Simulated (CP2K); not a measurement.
**ClF (chlorine monofluoride) at GFN2-xTB**

What is the energy change on altering one bond length of ClF (chlorine monofluoride) at GFN2-xTB? 

Program for the calculation: CP2K 2026.2.

10 further runs of the same task are left out: 5 that didn't finish, 5 set aside as unsound or not needed.

**Experimental background.**

These values for the free ClF molecule come from reference works and suit a general check of a calculation better than a fine test.

The equilibrium Cl–F distance is given as $1.63$ Å [4], and a second compilation has $1.6281$ Å [5]. The two agree on rounding, and the equilibrium distance can be set directly beside a computed energy minimum.

For the bond dissociation energy, the compiled values are $61.0$ kcal/mol at 298 K [1], $60.5$ kcal/mol [2] and $60.3$ kcal/mol [3], a span of $0.7$ kcal/mol. A static bond energy computed without spin-orbit coupling lies above the 0 K dissociation energy by roughly 2 kcal/mol, about half of it zero-point energy and half the spin-orbit lowering of the free atoms, while the 298 K enthalpy is itself roughly 1 kcal/mol above the 0 K value.

The formation enthalpies agree less well. At 298 K one compilation gives $-13.5$ kcal/mol [10] and another $-50.3$ kJ/mol [11], or about $-12$ kcal/mol; an old value for 0 K is $-12.12 \pm 0.6$ kcal/mol [9]. The quantity hardly changes between these temperatures, so all three can be compared. Taken with the well-known enthalpies of the free atoms, the 298 K bond energy implies about $-13$ kcal/mol, which favours the more negative figure; the other two are doubtful.

The dipole moment is $0.88$ D [4] or $0.89$ D [6], which tests the magnitude of a computed dipole to about a hundredth of a debye.

The quadrupole coupling constant $eqQ$ of $^{35}$Cl is $-146.0$ MHz [8], and the same magnitude appears unsigned in another compilation [7]. A computed field gradient at chlorine must first be converted with a nuclear quadrupole moment, whose adopted value affects the comparison.

Sources

[1] a printed reference work, on bond dissociation energies of gaseous molecules
[2] a printed reference work, on bond properties of heteronuclear diatomic molecules
[3] a printed reference work, on bond lengths and energies of heteronuclear diatomics
[4] a printed reference work, on bond lengths and dipole moments of small molecules
[5] a printed reference work, on bond force constants and lengths of diatomic molecules
[6] a printed reference work, on preparation and properties of halogen fluorides
[7] a printed reference work, on nuclear quadrupole coupling in diatomic halides
[8] a printed reference work, on nuclear quadrupole coupling constants in molecules
[9] a printed reference work, on enthalpies of formation of small gas molecules
[10] a printed reference work, on thermodynamic properties of gaseous interhalogen compounds
[11] a printed reference work, on standard thermodynamic properties of inorganic substances

The runs below aren't set against these values.

## 1. The system as given

The species is ClF (2 atoms), meant as a singlet with charge 0. SMILES: `FCl`. Geometry: relaxed at PBE0-D4/def2-TZVP.

Bond lengths: F1–Cl2 1.620 Å.

## 2. A single-point energy at GFN2-xTB

molecule.pdb reads:

```
HETATM    1 F    MOL A   1       0.000   0.000   0.031  1.00  0.00           F
HETATM    2 Cl   MOL A   1       0.000   0.000   1.651  1.00  0.00          CL
END
```

calc.inp reads:

```
&GLOBAL
  PROJECT calc
  RUN_TYPE ENERGY
  PRINT_LEVEL MEDIUM
&END GLOBAL
&FORCE_EVAL
  METHOD QUICKSTEP
  &DFT
    &QS
      METHOD XTB
      EPS_DEFAULT 1.0E-10
      &XTB
        GFN_TYPE TBLITE
        &TBLITE
          METHOD GFN2
        &END TBLITE
        CHECK_ATOMIC_CHARGES F
      &END XTB
    &END QS
    &POISSON
      PERIODIC NONE
      POISSON_SOLVER ANALYTIC
    &END POISSON
    &SCF
      SCF_GUESS ATOMIC
      EPS_SCF 1.0E-06
      MAX_SCF 150
      ADDED_MOS 2
      &DIAGONALIZATION
        ALGORITHM STANDARD
      &END DIAGONALIZATION
      &MIXING
        METHOD DIRECT_P_MIXING
        ALPHA 0.4
      &END MIXING
      &SMEAR ON
        METHOD FERMI_DIRAC
        ELECTRONIC_TEMPERATURE [K] 300
      &END SMEAR
    &END SCF
    &PRINT
      &MOMENTS
        PERIODIC F
        REFERENCE COM
        MAX_MOMENT 1
      &END MOMENTS
      &MO ON
        ENERGIES T
        OCCUPATION_NUMBERS T
        NDIGITS 6
        &EACH
          QS_SCF 0
        &END EACH
        ADD_LAST NUMERIC
      &END MO
      &HIRSHFELD OFF
      &END HIRSHFELD
    &END PRINT
  &END DFT
  &SUBSYS
    &CELL
      ABC 16 16 17.6
      PERIODIC NONE
    &END CELL
    &TOPOLOGY
      COORD_FILE_NAME molecule.pdb
      COORD_FILE_FORMAT PDB
      CONN_FILE_FORMAT OFF
      &CENTER_COORDINATES
      &END CENTER_COORDINATES
    &END TOPOLOGY
  &END SUBSYS
&END FORCE_EVAL
```

Run with:

```console
$ OMP_NUM_THREADS=1 cp2k.psmp -i calc.inp -o calc.out
```

The log of the run:

```text
CP2K| version string:                                       CP2K version 2026.2
[...]
 GLOBAL| Method name                                                        CP2K
[...]
 GLOBAL| Run type                                                         ENERGY
[...]
                             - Atoms:                                          2
[...]
                             - Spherical basis functions:                     13
[...]
 Number of electrons:                                                         14
[...]
  *** SCF run converged in    10 steps ***
[...]
  Fermi energy:                                                -0.33920110823463
[...]
 TB_DIPOLE| Moment [Debye]          0.00000000       0.00000000       1.16537397
 TB_DIPOLE| Derivative [a.u.]       0.00000000       0.00000000       0.00000000
[...]
 ENERGY| Total FORCE_EVAL ( QS ) energy [hartree]             -9.217128585659205
[...]
```

It took 0.26 s on 1 thread of Arm Neoverse V1, shared host.

## 3. The distorted shape

molecule.pdb reads:

```
HETATM    1 F    MOL A   1       0.000   0.000  -0.455  1.00  0.00           F
HETATM    2 Cl   MOL A   1       0.000   0.000   1.651  1.00  0.00          CL
END
```

gas.inp reads:

```
&GLOBAL
   PROJECT gas
   RUN_TYPE ENERGY
   PRINT_LEVEL MEDIUM
&END GLOBAL

&FORCE_EVAL
   METHOD QUICKSTEP
   &DFT
      &QS
         METHOD XTB
         EPS_DEFAULT 1.0E-10
         &XTB
            GFN_TYPE TBLITE
            &TBLITE
               METHOD GFN2
            &END TBLITE
            CHECK_ATOMIC_CHARGES F
         &END XTB
      &END QS
      &POISSON
         PERIODIC NONE
         POISSON_SOLVER ANALYTIC
      &END POISSON
      &SCF
         SCF_GUESS ATOMIC
         EPS_SCF 1.0E-06
         MAX_SCF 150
         ADDED_MOS 2
         &DIAGONALIZATION
            ALGORITHM STANDARD
         &END DIAGONALIZATION
         &MIXING
            METHOD DIRECT_P_MIXING
            ALPHA 0.4
         &END MIXING
         &SMEAR ON
            METHOD FERMI_DIRAC
            ELECTRONIC_TEMPERATURE [K] 300
         &END SMEAR
      &END SCF
      &PRINT
         &MOMENTS
            PERIODIC F
            REFERENCE COM
            MAX_MOMENT 1
         &END MOMENTS
         &MO ON
            ENERGIES T
            OCCUPATION_NUMBERS T
            NDIGITS 6
            &EACH
               QS_SCF 0
            &END EACH
            ADD_LAST NUMERIC
         &END MO
         &HIRSHFELD OFF
         &END HIRSHFELD
      &END PRINT
   &END DFT
   &SUBSYS
      &CELL
         ABC 16 16 18.1
         PERIODIC NONE
      &END CELL
      &TOPOLOGY
         COORD_FILE_NAME molecule.pdb
         COORD_FILE_FORMAT PDB
         CONN_FILE_FORMAT OFF
         &CENTER_COORDINATES
         &END CENTER_COORDINATES
      &END TOPOLOGY
   &END SUBSYS
&END FORCE_EVAL
```

Run with:

```console
$ OMP_NUM_THREADS=1 cp2k.psmp -i gas.inp > gas.out 2>&1
```

The log of the run:

```text
CP2K| version string:                                       CP2K version 2026.2
[...]
 GLOBAL| Method name                                                        CP2K
[...]
 GLOBAL| Run type                                                         ENERGY
[...]
                             - Atoms:                                          2
[...]
                             - Spherical basis functions:                     13
[...]
 Number of electrons:                                                         14
[...]
  *** SCF run converged in    18 steps ***
[...]
  Fermi energy:                                                -0.46573454835100
[...]
 TB_DIPOLE| Moment [Debye]          0.00000000       0.00000000       1.74837497
 TB_DIPOLE| Derivative [a.u.]       0.00000000       0.00000000       0.00000000
[...]
 ENERGY| Total FORCE_EVAL ( QS ) energy [hartree]             -9.182820953925440
[...]
```

Wall time 0.26 s (1 thread of Arm Neoverse V1, shared host).

## 4. Results

At GFN2-xTB:

| quantity | value |
| --- | --- |
| first shape: total energy | -9.21713 Eh |
| first shape: dipole moment (from atomic charges alone) | 1.17 D |
| first shape: HOMO energy | -12.69 eV |
| first shape: LUMO energy | -8.32 eV |
| first shape: HOMO–LUMO gap | 4.37 eV |
| first shape: dispersion energy | -0.87 kJ/mol |
| distorted shape: total energy | -9.18282 Eh |
| distorted shape: dipole moment (from atomic charges alone) | 1.75 D |
| distorted shape: HOMO energy | -13.33 eV |
| distorted shape: LUMO energy | -12.03 eV |
| distorted shape: HOMO–LUMO gap | 1.31 eV |
| distorted shape: dispersion energy | -0.86 kJ/mol |
| energy change with the F1–Cl2 bond stretched from 1.620 to 2.106 Å | 0.934 eV |

In words: With the F1–Cl2 bond stretched from 1.620 to 2.106 Å the energy rises by 0.93 eV (21.5 kcal/mol). The first shape isn't relaxed at this level, so the change isn't measured from a minimum. The dipole (first shape) comes from point charges on the atoms alone, without atomic dipoles, so it is partial. The dipole (distorted shape) comes from point charges on the atoms alone, without atomic dipoles, so it is partial.
